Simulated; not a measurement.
# PbSe: a single point and what it writes

The system is PbSe, a database structure at a slightly changed volume. Wanted, at the geometry given: whether it is a metal or has a gap, how the charge is shared and how far the cell is from equilibrium.

All numbers below are computed with an electronic-structure code (DFT, r2SCAN, no spin polarisation, plane waves, PAW).

## 1. The system as given

It takes space group Fm-3m (No. 225, cubic). Conventional cell: a = 6.092 Å, b = 6.092 Å, c = 6.092 Å, α = 90.00°, β = 90.00°, γ = 90.00°. Pb (site symmetry m-3m) is surrounded by 6 Se at 3.05 Å. Se (site symmetry m-3m) has 6 Pb at 3.05 Å as nearest neighbours.

The coordinates stand in the input below.

It is a restart: the density comes from an earlier run on this cell.

## 2. The run

Contents of input.yaml:

```yaml
crystal:
  lattice:
    - [0.0, 3.04610078, 3.04610078]
    - [3.04610078, 0.0, 3.04610078]
    - [3.04610078, 3.04610078, 0.0]
  atoms:
    - { symbol: Pb, position: [0.0, 0.0, 0.0] }
    - { symbol: Se, position: [0.5, 0.5, 0.5] }
  symmetry: { tolerance: 0.0003 }
kpoints:
  mp_grid: { grid: [10, 10, 10], shift: [0, 0, 0] }
  band_path:
    path:
      - [0.0, 0.0, 0.0]
      - [0.5, 0.0, 0.5]
      - [0.625, 0.25, 0.625]
      - [0.375, 0.375, 0.75]
      - [0.0, 0.0, 0.0]
      - [0.5, 0.5, 0.5]
      - [0.5, 0.25, 0.75]
      - [0.5, 0.0, 0.5]
    npoints: 8
magnetization:
  spin_polarized: false
scf:
  occupations: { method: fermi_dirac, width: 0.1418 }
  lower_state_search: "off"
  max_iter: 200
hamiltonian:
  pseudopotentials: { kind: paw }
  xc: r2scan
basis:
  ecutwfc: 500
  fft_grid_basis: typed
output:
  forces: true
  stress: true
  eigenvalues: true
  bader: true
  populations: true
  elf: true
  write_potential: true
  volumetric_format: npy
  dos:
    e_range: [-12, 8]
    de: 0.05
    projected: { site_lists: { Pb: [Pb], Se: [Se] } }
checkpoint:
  read: saved_state
```

Q: Predict the outcome of this session. Wanted: largest force; pressure; gap; Bader charges.

**Answer**, as computed:

| quantity | value |
| --- | --- |
| largest force | 0.000 eV/Å |
| pressure | 2.4 GPa |
| formation energy (elements from separate runs) | -0.67 eV/atom |
| gap (mesh and path) | 0.52 eV, direct |
| Bader charges | Pb +0.94, Se -0.94 e |

**Reading.** The levels show a gap of 0.52 eV, direct at the points sampled; within 0.7 eV of the edges the states project mainly on Se p (65 %) and Pb s (22 %) below and Pb p (69 %) and Se s (15 %) above. The run has no spin-orbit coupling, which matters for the gap with elements this heavy. The pressure of 2.4 GPa says the cell is too small. Pb loses most charge (+0.94 e on average) and Se gains most (-0.94 e). Against the elements' reference phases (Pb fcc, Se trigonal (grey) selenium; separate runs with the same functional) the formation energy is -0.67 eV per atom, so it holds against falling apart into elements.

A measured gap of PbSe is 0.15 eV (direct; 4.2 K; a printed reference work, monograph); the calculated 0.52 eV misses it by +247.3 %. 2 values of this kind are on record (0.15 to 0.28 eV); this one was drawn at random. The calculation is for zero temperature, without spin-orbit coupling, at a pressure of 2.4 GPa, and reads a Kohn-Sham gap on the points sampled.

Keep in mind: a band edge lies within two smearing widths of the Fermi level.

**Sources of the measured values.**

A printed reference work, monograph reports, for a bulk crystal of PbSe at 4.2 K: band gap 0.15 eV (direct).

Run time: the run behind this (2 atoms in its input) took 22 s (wall time) on one thread (processor not recorded). The program was a development build.
